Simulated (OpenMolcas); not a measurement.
# SbH3 (stibine) at 5 levels

Wanted: a comparison of 5 runs (HF/def2-TZVPP, B3LYP/def2-TZVPP, BHLYP/def2-TZVPP, BLYP/def2-TZVPP, revPBE/def2-TZVPP) of SbH3 (stibine). 

Program for the calculation: OpenMolcas 26.06.

**What is known from experiment.**

The values are for the gas and come from reference works. The best established concern the shape of the molecule, a threefold-symmetric pyramid with bond angles close to 90°. Microwave spectroscopy gives an Sb–H bond length of 1.704 Å and an H–Sb–H angle of 91.6° [6]. Other compiled bond lengths are 1.7073 ± 0.0025 Å [5] and, as an effective ground-state (r₀) length, 1.71 Å [4]. Other compiled angles are 91.5° [9] and 91.7° [8]. Among these values the lengths span 0.006 Å and the angles 0.2°. The compiled rotational constant is 2.94 cm⁻¹ [4]. It fits this geometry if it refers to rotation about an axis perpendicular to the threefold axis; the constant about the threefold axis itself would be near 2.8 cm⁻¹.

The four fundamentals are equally well placed. Infrared/Raman spectroscopy of the gas puts the symmetric Sb–H stretch ν₁ at 1891 cm⁻¹ and the degenerate stretch ν₃ at 1894 cm⁻¹, so the two nearly coincide [12]. The same source gives 782 cm⁻¹ for the symmetric deformation ν₂ and 831 cm⁻¹ for the degenerate deformation ν₄ [12]. The compiled values 781.5 and 830.9 cm⁻¹ [10] are the same to within rounding. In SbD₃, ν₄ falls to 593 cm⁻¹ [11], lower by a factor of about 1.4, as expected for a motion carried almost wholly by the light atoms.

The first ionisation energy is 9.54 ± 0.03 eV [7], and the ultraviolet absorption has a maximum at 197 nm [13], or about 6.3 eV. The bond dissociation energy for H₂Sb–H is given as 288.3 kJ/mol [13]; the source heads it as a well depth, but it appears to be a dissociation enthalpy near 298 K. Against a static calculation, anharmonicity places the observed stretching fundamentals some 70 cm⁻¹ below the harmonic wavenumbers, and zero-point energy places the H₂Sb–H dissociation energy at 0 K roughly 20 kJ/mol below the well depth; the enthalpy at 298 K lies roughly 6 kJ/mol above the 0 K value.

The electric dipole moment is small. A compiled value of 0.116 D goes back to work of 1951 [15], and the 0.12 D given elsewhere [14] agrees with it to two figures.

The nuclear quadrupole coupling constants e²Qq are also old, from work of 1955. For SbH₃ they are 458.7 ± 0.8 MHz for ¹²¹Sb and 586.0 ± 0.8 MHz for ¹²³Sb [15]. For SbD₃ they are 465.4 ± 0.8 and 592.8 ± 0.8 MHz [15]. Deuteration thus raises the constant by nearly 7 MHz for either nucleus, well beyond the quoted uncertainties. In both species the ¹²³Sb constant is larger by rather more than a quarter, in keeping with the larger quadrupole moment of that nucleus.

The least settled quantity here is the enthalpy of formation of the gas from the elements. The compiled values of 34.681 kcal/mol at 298.15 K [1] and 145.11 kJ/mol [3] are the same figure in different units. Another compiled value at 298.15 K is 34 kcal/mol [2], lower by about 0.7 kcal/mol, which is more than rounding explains.

Sources

[1] a printed reference work, on standard thermochemical properties of inorganic compounds
[2] a printed reference work, on standard thermodynamic data of elements and inorganic compounds
[3] a printed reference work, on standard thermodynamic data of inorganic and small organic substances
[4] a printed reference work, on rotational constants and geometries of four-atomic molecules
[5] a printed reference work, on bonding and structure of organoarsenic and organoantimony compounds
[6] a printed reference work, on gas-phase molecular structures of inorganic molecules
[7] a printed reference work, on ionisation energies of gas-phase atoms and small molecules
[8] a printed reference work, on bond lengths and angles of gas-phase molecules
[9] a printed reference work, on XH stretching frequencies of simple hydrides
[10] a printed reference work, on vibrational frequencies and rotational constants of small molecules
[11] a printed reference work, on vibrational frequencies of pyramidal XH3 molecules
[12] a printed reference work, on spectroscopy and analysis of organoarsenic and related compounds
[13] a printed reference work, on structure and properties of AH3 type molecules
[14] a printed reference work, on dielectric and dipole properties of inorganic substances
[15] a printed reference work, on properties of arsenic, antimony and bismuth trihydrides

This is context; the session makes no direct comparison.

## 1. Starting point

SbH3: 4 atoms, total charge 0, spin state singlet. SMILES: `[SbH3]`. The Sb1–H3 distance was set to 2.561 Å, away from the relaxed value. At this shape a bond of the SMILES string is far longer than usual.

Bond lengths: Sb1–H2 1.707 Å, Sb1–H4 1.707 Å. Angles: H2–Sb1–H4 91.4°.

## 2. The energy at HF/def2-TZVPP (core potential) (run 1)

Input file mol.inp:

```
* H3Sb Hartree-Fock
>>> EXPORT MOLCAS_PRINT=2

&GATEWAY
 BasLib = $CurrDir
 BasisSet
 Sb.def2-TZVPP....
 Sb1 1.204011 0.027505 -0.701203 angstrom
 End of Basis
 BasisSet
 H.def2-TZVPP....
 H2 1.591611 0.409505 0.917197 angstrom
 H3 -1.039100 -0.984400 0.008900 angstrom
 H4 0.486711 1.559205 -0.935003 angstrom
 End of Basis

&SEWARD

&SCF
 Thresholds = 1e-10 1e-07 1e-07 1e-05
 PrOrbitals = 0
```

The basis set def2-TZVPP is read from a file made from the Basis Set Exchange's data (not shown).

On the command line:

```
export MOLCAS_MEM=1860
pymolcas mol.inp > mol.log
```

What it wrote:

```text
--- Start Module: gateway ---
[...]
--- Stop Module: gateway /rc=_RC_ALL_IS_WELL_ ---
--- Start Module: seward ---
[...]
      Basis functions           92
--- Stop Module: seward /rc=_RC_ALL_IS_WELL_ ---
[...]
--- Start Module: scf ---
[...]
       Convergence after  13 Iterations
[...]
::    Total SCF energy                               -240.8998058039
[...]
      Total spin, S                                     0.0000000000
[...]
      Total electronic charge=   26.000000
      Total            charge=   -0.000000
[...]
      Dipole Moment (debye):
      Origin of the operator (angstrom)=    1.1831    0.0348   -0.6842
                   X=  2.0887E+00               Y=  8.5031E-01               Z= -7.1836E-01           Total=  2.3668E+00
      Quadrupole Moment (debye*angstrom):
[...]
--- Stop Module: scf /rc=_RC_ALL_IS_WELL_ ---
[...]
```

Run time: 12 s. Hardware: 1 thread of Intel Xeon Platinum 8375C at 2.90GHz (Ice Lake), shared host; peak memory 0.51 GiB.

## 3. A single-point energy at B3LYP/def2-TZVPP (core potential) (run 2)

Input file mol.input:

```
>>> EXPORT MOLCAS_PRINT=2
&GATEWAY
BasLib=$CurrDir
Coord
4
angstrom
Sb       1.204011       0.027505      -0.701203
H        1.591611       0.409505       0.917197
H       -1.039100      -0.984400       0.008900
H        0.486711       1.559205      -0.935003
Basis=def2-TZVPP
Group=NoSym
&SEWARD
GridInput
Grid=UltraFine
End of Grid
&SCF
KSDFT=B3LYP
Thresholds=1e-10 1e-07 1e-07 1e-05
PrOrbitals=0
```

The basis set def2-TZVPP is read from a file made from the Basis Set Exchange's data (not shown).

On the command line:

```
export MOLCAS_MEM=1860
pymolcas mol.input > mol.log
```

What it wrote:

```text
--- Start Module: gateway ---
[...]
--- Stop Module: gateway /rc=_RC_ALL_IS_WELL_ ---
--- Start Module: seward ---
[...]
      Basis functions           92
--- Stop Module: seward /rc=_RC_ALL_IS_WELL_ ---
[...]
--- Start Module: scf ---
[...]
       Convergence after  16 Iterations
[...]
::    Total KS-DFT energy                            -242.0520070626
[...]
      Total spin, S                                     0.0000000000
[...]
      Total electronic charge=   26.000000
      Total            charge=   -0.000000
[...]
      Dipole Moment (debye):
      Origin of the operator (angstrom)=    1.1831    0.0348   -0.6842
                   X=  1.6519E+00               Y=  5.1378E-01               Z= -6.6664E-01           Total=  1.8540E+00
      Quadrupole Moment (debye*angstrom):
[...]
--- Stop Module: scf /rc=_RC_ALL_IS_WELL_ ---
[...]
```

Wall time 21 s (1 thread of Intel Xeon Platinum 8375C at 2.90GHz (Ice Lake), shared host); peak memory 0.51 GiB.

Runs 3 to 4 aren't shown in full; the table further down has their settings and results.

## 4. A single-point energy at revPBE/def2-TZVPP (core potential) (run 5)

Input file job.input:

```
&gateway
 baslib
 $CurrDir
 coord
 4
 bohr
 Sb     2.27525104     0.05197692    -1.32508163
 H      3.00770889     0.77385230     1.73325113
 H     -1.96361442    -1.86024640     0.01681856
 H      0.91975049     2.94647042    -1.76689960
 basis
 def2-TZVPP
 group
 NoSym

&seward
 gridinput
 Grid=UltraFine
 End of Grid

&scf
 ksdft
 revPBE
 thresholds
 1e-10 1e-07 1e-07 1e-05
 prorbitals
 1 1
```

The basis set def2-TZVPP is read from a file made from the Basis Set Exchange's data (not shown).

On the command line:

```
export MOLCAS_MEM=1860
pymolcas job.input > job.log
```

What it wrote:

```text
--- Start Module: gateway ---
[...]
--- Stop Module: gateway /rc=_RC_ALL_IS_WELL_ ---
--- Start Module: seward ---
[...]
      Basis functions           92
--- Stop Module: seward /rc=_RC_ALL_IS_WELL_ ---
[...]
--- Start Module: scf ---
[...]
       Convergence after  17 Iterations
[...]
::    Total KS-DFT energy                            -242.0162428514
[...]
      Total spin, S                                     0.0000000000
[...]
      Total electronic charge=   26.000000
      Total            charge=   -0.000000
[...]
      Dipole Moment (debye):
      Origin of the operator (angstrom)=    1.1831    0.0348   -0.6842
                   X=  1.5308E+00               Y=  4.9523E-01               Z= -6.0593E-01           Total=  1.7193E+00
      Quadrupole Moment (debye*angstrom):
[...]
--- Stop Module: scf /rc=_RC_ALL_IS_WELL_ ---
[...]
```

Wall time 23 s (1 thread of Intel Xeon Platinum 8375C at 2.90GHz (Ice Lake), shared host); peak memory 0.51 GiB.

## 5. The series

| run | level | integration grid | energy (Eh) | dipole moment (D) | HOMO energy (eV) | LUMO energy (eV) | wall time |
| --- | --- | --- | --- | --- | --- | --- | --- |
| 1 | HF/def2-TZVPP (core potential) | – | -240.899806 | 2.37 | -9.27 | 0.19 | 12 s |
| 2 | B3LYP/def2-TZVPP (core potential) | UltraFine | -242.052007 | 1.85 | -7.17 | -2.92 | 21 s |
| 3 | BHLYP/def2-TZVPP (core potential) | UltraFine | -241.884463 | 2.00 | -8.09 | -1.91 | 17 s |
| 4 | BLYP/def2-TZVPP (core potential) | UltraFine | -241.914199 | 1.78 | -6.31 | -3.34 | 24 s |
| 5 | revPBE/def2-TZVPP (core potential) | UltraFine | -242.016243 | 1.72 | -6.38 | -3.35 | 23 s |

## 6. Results

```
            quantity          value
 run 5: total energy  -242.01624 Eh
run 5: dipole moment         1.72 D
  run 5: HOMO energy       -6.38 eV
  run 5: LUMO energy       -3.35 eV
run 5: HOMO–LUMO gap        3.03 eV
```

What this shows: The dipole moment (its size) runs from 1.72 D (revPBE/def2-TZVPP) to 2.37 D (HF/def2-TZVPP). The HOMO–LUMO gap runs from 2.96 eV (BLYP/def2-TZVPP) to 9.46 eV (HF/def2-TZVPP). Exact exchange widens orbital gaps. Totals of different functionals can't be ranked against each other. All runs together took 96 s, the longest 24 s.
